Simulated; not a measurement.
# SiH2 (SMILES [SiH2]): levels of theory compared

Aim: a comparison of 6 runs (HF/3-21G, UHF/3-21G, PBE/cc-pVDZ, r2SCAN/cc-pVDZ, r2SCAN0/cc-pVDZ, CCSD/3-21G) of SiH2. 

The calculation is run with an electronic-structure code.

61 further runs of the same task are left out: 61 set aside as unsound or not needed.

**Experimental background.**

Silylene is a bent molecule with a singlet ground state, in which silicon keeps a lone pair of largely s character and binds the two hydrogens mainly through its p orbitals, so that the H–Si–H angle lies close to a right angle. Reference works give this angle as 92.5° [1] and, for the effective r₀ structure, 92.1° [4]; the Si–H bond length is given as 0.1516 nm [1].

The compiled rotational constants of the ground vibrational level are A₀ = 8.096 cm⁻¹, B₀ = 7.021 cm⁻¹ and C₀ = 3.700 cm⁻¹ [4]. Zero-point motion lowers them slightly, by roughly 2% or less, from the constants of the static equilibrium geometry.

The lone pair also governs the lowest singlet excitation, Ã ¹B₁ ← X̃¹A₁, which promotes one of its electrons into the empty out-of-plane p orbital. Laser-induced fluorescence in silane or disilane plasmas uses excitation at 580 nm [5]. This wavelength pumps a single vibronic band, and is neither an absorption maximum nor a vertical excitation energy.

For the energy of forming the molecule from the elements, a reference work gives an enthalpy of 273 ± 2 kJ/mol for the singlet at 298 K [3]. Older compiled values are lower: kinetic work is quoted at 243, 248, 254 ± 5 and 256 ± 5 kJ/mol [1], and another compilation gives 245.2 ± 15 kJ/mol at 298 K [2]. Later work supports a value near 273 kJ/mol, which is therefore the one to set beside a calculation. The comparison requires the singlet state, since the triplet lies well above it. As compiled figures, these values suit a general check of structure and energetics better than a fine test of method.

Sources

[1] a printed reference work, on structures and heats of formation of silylenes
[2] a printed reference work, on heats of formation of free radicals
[3] a printed reference work, on enthalpies of formation of free radicals
[4] a printed reference work, on rotational constants and geometry of small molecules
[5] a printed reference work, on laser-induced fluorescence detection of plasma species

The runs below aren't set against these values.

## Step 1: The system as given

SiH2: 3 atoms, total charge 0, spin state singlet. As SMILES, `[SiH2]`. The H2–Si1 distance was set to 3.814 Å, away from the relaxed value. At this shape a bond of the SMILES string is far longer than usual.

Bond lengths: Si1–H3 1.525 Å.

## Step 2: The energy at HF/3-21G (run 1)

in.yaml

```yaml
crystal:
  periodic: [false, false, false]
  atoms:
    - symbol: Si
      position_ang: [-2.488457, 0.303599, -1.317754]
    - symbol: H
      position_ang: [0.840300, 0.578600, 0.522500]
    - symbol: H
      position_ang: [-2.346357, -1.212201, -1.413054]
basis:
  gaussian: {orbitals: 3-21G.json}
hamiltonian: {xc: hf}
accuracy: high
```

The basis set 3-21G is read from a file made from the Basis Set Exchange's data (not shown).

Started as:

```bash
$ dft run in.yaml --threads 1 --pin off --max-ram 2610MiB --events-out events.jsonl --progress --plain --runs-dir runs
```

Output:

```text
Warning: RAYON_NUM_THREADS=1 ignored (pool sized by the plan → 1); use --threads N
Functional definition: HF
  name "HF"
  exchange = exact_x
  correlation = 0
316 factors; integrals over basis functions are off by at most 3.3e-9 eV
mean field evaluation 1: about -7841.7363 eV, gradient 1.4e1 eV
mean field evaluation 2: about -7841.7357 eV, gradient 1.4e1 eV
mean field evaluation 4: about -7844.5535 eV, gradient 1.8e0 eV
mean field evaluation 8: about -7844.5919 eV, gradient 5.1e-4 eV
mean field evaluation 16: about -7842.6289 eV, gradient 1.4e1 eV
mean field -7844.59189224 eV, -288.2834347843 hartree, gradient 5.1e-8 eV, S^2 0.000000; 0 other end points of the search recorded, 0 dependent functions left out
reference -7844.59189224 eV, -288.2834347843 hartree; 8, 8 occupied and 9, 9 virtual orbitals, 316 factors
Total energy: -7844.59189224 eV, -288.2834347843 hartree
```

Wall time 0.12 s (1 thread of Arm Neoverse V1, shared host).

## Step 3: A single-point energy at UHF/3-21G (run 2)

molecule.yaml

```yaml
crystal:
  periodic: [false, false, false]
  atoms:
    - symbol: Si
      position_ang: [-2.488457, 0.303599, -1.317754]
    - symbol: H
      position_ang: [0.840300, 0.578600, 0.522500]
    - symbol: H
      position_ang: [-2.346357, -1.212201, -1.413054]
basis:
  gaussian:
    orbitals: 3-21G.json
magnetization:
  spin_polarized: true
  initial_magnetization: 0
hamiltonian:
  xc: hf
accuracy: high
```

The basis set 3-21G is read from a file made from the Basis Set Exchange's data (not shown).

Started as:

```bash
$ dft run molecule.yaml --threads 1 --pin off --max-ram 2610MiB --events-out events.jsonl --progress --plain --runs-dir runs
```

Output, shortened:

```text
Warning: RAYON_NUM_THREADS=1 ignored (pool sized by the plan → 1); use --threads N
[... 2 set-up lines as earlier in the session ...]
[...]
316 factors; integrals over basis functions are off by at most 3.3e-9 eV
[...]
mean field -7847.87253930 eV, -288.4039963402 hartree, gradient 5.0e-9 eV, S^2 0.991461; 6 other end points of the search recorded, 0 dependent functions left out
reference -7847.87253930 eV, -288.4039963402 hartree; 8, 8 occupied and 9, 9 virtual orbitals, 316 factors
Total energy: -7847.87253930 eV, -288.4039963402 hartree
```

It took 0.24 s on 1 thread of Arm Neoverse V1, shared host.

## Step 4: The energy at PBE/cc-pVDZ (run 3)

in.yaml

```yaml
crystal:
  periodic: [false, false, false]
  atoms:
    - {symbol: Si, position_ang: [-2.488457, 0.303599, -1.317754]}
    - {symbol: H, position_ang: [0.840300, 0.578600, 0.522500]}
    - {symbol: H, position_ang: [-2.346357, -1.212201, -1.413054]}
basis:
  gaussian: {orbitals: cc-pVDZ}
hamiltonian: {xc: {name: PBE}}
accuracy: high
```

Started as:

```bash
$ dft run in.yaml --threads 1 --pin off --max-ram 2610MiB --events-out events.jsonl --progress --plain --runs-dir runs
```

Output:

```text
Warning: RAYON_NUM_THREADS=1 ignored (pool sized by the plan → 1); use --threads N
Functional definition: PBE
  name "PBE"
  parameter kappa = 0.804
  parameter beta = 0.06672455060314922
  exchange = pbe_x(kappa = kappa, mu = beta*pi^2/3)
  correlation = pbe_c(beta = beta)
507 factors; integrals over basis functions are off by at most 3.7e-9 eV
mean field evaluation 1: about -7894.3536 eV, gradient 2.1e1 eV
mean field evaluation 2: about -7884.3165 eV, gradient 3.2e1 eV
mean field evaluation 4: about -7894.2410 eV, gradient 1.9e1 eV
mean field evaluation 8: about -7899.5994 eV, gradient 1.3e-3 eV
mean field evaluation 16: about -7888.4540 eV, gradient 1.6e1 eV
mean field -7899.59938414 eV, -290.3049228263 hartree, gradient 5.4e-8 eV, S^2 0.000000; 1 other end points of the search recorded, 0 dependent functions left out
reference -7899.59938684 eV, -290.3049229256 hartree; 8, 8 occupied and 20, 20 virtual orbitals, 507 factors
Total energy: -7899.59938684 eV, -290.3049229256 hartree
```

It took 0.87 s on 1 thread of Arm Neoverse V1, shared host.

Runs 4 to 5 aren't shown in full; the table further down has their settings and results.

## Step 5: The energy at CCSD/3-21G (run 6)

molecule.yaml

```yaml
crystal:
  periodic: [false, false, false]
  atoms:
    - {symbol: Si, position_ang: [-2.488457, 0.303599, -1.317754]}
    - {symbol: H, position_ang: [0.840300, 0.578600, 0.522500]}
    - {symbol: H, position_ang: [-2.346357, -1.212201, -1.413054]}
basis:
  gaussian:
    orbitals: 3-21G.json
correlation:
  method: ccsd
  frozen_orbitals: {H: 0, Si: 5}
accuracy: high
scf:
  omitted_lower_state_checks: [cluster_reference, increment]
```

The basis set 3-21G is read from a file made from the Basis Set Exchange's data (not shown).

Started as:

```bash
$ dft run molecule.yaml --threads 1 --pin off --max-ram 2610MiB --events-out events.jsonl --progress --plain --runs-dir runs
```

Output:

```text
Warning: RAYON_NUM_THREADS=1 ignored (pool sized by the plan → 1); use --threads N
[... 13 lines left out ...]
5 core orbitals not correlated: weight in the atoms' cores, before any rotation towards them, 1.000 or more for the frozen orbitals, at most 0.000 for the correlated occupied ones
[... 31 lines left out ...]
WARN: these amplitudes may be one of several solutions (largest doubles amplitude 0.80, level shift 6.42 eV)
Total energy: -7849.07357729 eV, -288.4481336722 hartree
Checks for a lower state left out: cluster_reference, increment
```

Wall time 0.26 s (1 thread of Arm Neoverse V1, shared host).

## Step 6: Overview of the runs

```tsv
run	level	frozen core orbitals	energy (Eh)	wall time
1	HF/3-21G	–	-288.283435	0.12 s
2	UHF/3-21G	–	-288.403996	0.24 s
3	PBE/cc-pVDZ	–	-290.304923	0.87 s
4	r2SCAN/cc-pVDZ	–	-290.415573	2.3 s
5	r2SCAN0/cc-pVDZ	–	-290.398281	2 s
6	CCSD/3-21G	5	-288.448134	0.26 s
```

## Step 7: What came out

| quantity | value |
| --- | --- |
| run 6: total energy | -288.44813 Eh |
| run 6: correlation energy (5 core orbitals frozen) | -164.7 mEh |
| run 6: T1 diagnostic | 0.089 |

In words: Totals of different functionals can't be ranked against each other. In run 6 the T1 diagnostic is large, so a single reference may not serve. In run 6 the log says that unrestricted orbitals would lower the reference, so the values rest on an unstable closed-shell determinant (other closed-shell runs at this shape may share the fault). In runs 1, 3, 4, 5, 6 a closed-shell determinant meets a far-stretched bond, which it describes badly. Spin contamination of the reference: run 2 ⟨S²⟩ = 0.99. Where it is this large, the reference is a mixture of spin states, and values that rest on it are in doubt. All runs together took 5.8 s, the longest 2.3 s.
